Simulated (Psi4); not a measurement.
# TPSS/def2-TZVP (sweep point 8) run of CH6Si (methylsilane)

Aim: a single-point energy of CH6Si (methylsilane). 

Program for the calculation: Psi4 1.11.

10 further runs of the same task are left out: 10 that didn't finish.

## Step 1: The structure to begin with

CH6Si: 8 atoms, total charge 0, spin state singlet. SMILES: `C[SiH3]`. The shape is that of a PBE0-D4/def2-TZVP optimisation.

Bond lengths: C1–Si2 1.871 Å, C1–H3 1.092 Å, C1–H4 1.092 Å, C1–H5 1.092 Å, Si2–H6 1.488 Å, Si2–H7 1.488 Å, Si2–H8 1.488 Å. Some angles: C1–Si2–H6 110.7°, C1–Si2–H7 110.7°, C1–Si2–H8 110.7°, Si2–C1–H3 110.8°, Si2–C1–H4 110.8°, Si2–C1–H5 110.8°, H6–Si2–H7 108.2°, H6–Si2–H8 108.2°, H7–Si2–H8 108.2°, H3–C1–H4 108.1°.

## Step 2: The energy at TPSS/def2-TZVP (sweep point 8)

File input.in:

```
memory 1600 mb

molecule {
  0 1
  C     -0.181500     0.239740    -0.940300
  Si     0.162420    -0.214550     0.841500
  H     -1.240470     0.112510    -1.175580
  H      0.395470    -0.391420    -1.619800
  H      0.086600     1.280720    -1.133860
  H     -0.624960     0.646220     1.765390
  H      1.605560    -0.040010     1.159870
  H     -0.203110    -1.633210     1.102780
  symmetry c1
}

set {
  basis                def2-TZVP
  reference            rks
  puream               true
  scf_type             pk
  dft_radial_points    99
  dft_spherical_points 590
}

E, wfn = energy("tpss", return_wfn=True)
```

Command:

```bash
$ psi4 input.in input.out -n 1
```

**Question.** What will come out? Wanted: total energy; dipole moment; HOMO energy; LUMO energy; HOMO–LUMO gap.

Answer, from the run:

Level: TPSS/def2-TZVP (sweep point 8).

| quantity | value |
| --- | --- |
| total energy | -331.26870 Eh |
| dipole moment | 0.82 D |
| HOMO energy | -8.03 eV |
| LUMO energy | 0.15 eV |
| HOMO–LUMO gap | 8.18 eV |

**Sources of the measured values.**

Methylsilane is a symmetric rotor whose threefold axis runs along the C–Si bond. A compilation of rotational spectroscopy gives the rotational constant B, perpendicular to that axis, as 10968.96 MHz [5]. The compiled C–Si bond length is 1.867 Å [4], and the compiled electric dipole moment of the gas-phase molecule is 0.735 D [1].

The gas-phase heat of formation from the elements is listed as −8.0 kcal/mol, a compiled experimental value [3]. For breaking one Si–H bond to give CH₃SiH₂ and H, a reference work lists an enthalpy of 374.9 kJ/mol at 298 K [6]; this is an older value, and later work puts it higher. Zero-point energy, only partly offset by thermal terms, places this enthalpy roughly 20 kJ/mol below the static bond energy.

Fragmentation on ionization was studied in the gas phase by electron impact with the retarding potential difference method. The compiled appearance energies are 11.45 ± 0.05 eV for CH₄Si⁺, formed with loss of H₂, 11.80 ± 0.05 eV for CH₅Si⁺, formed with loss of H, and 14.05 ± 0.05 eV for CH₃Si⁺, formed with loss of H₂ and H [2]. Among these three channels, loss of H₂ thus opens first, 0.35 eV below loss of a hydrogen atom. These energies are onsets of ion formation, not adiabatic reaction energies.

Sources

[1] a printed reference work, on gas-phase electric dipole moments of small molecules
[2] a printed reference work, on ionization and appearance potentials of silicon compounds
[3] a printed reference work, on calculated and experimental heats of formation of molecules
[4] a printed reference work, on pi bonding and geometry of small molecules
[5] a printed reference work, on rotational energy levels of symmetric rotor molecules
[6] a printed reference work, on bond dissociation energies of polyatomic molecules

Cost: the Psi4 run behind this (8 atoms in its input) took 48 s of wall time on one thread of Intel Xeon at 2.7 GHz. The host was shared, so the time is rough.
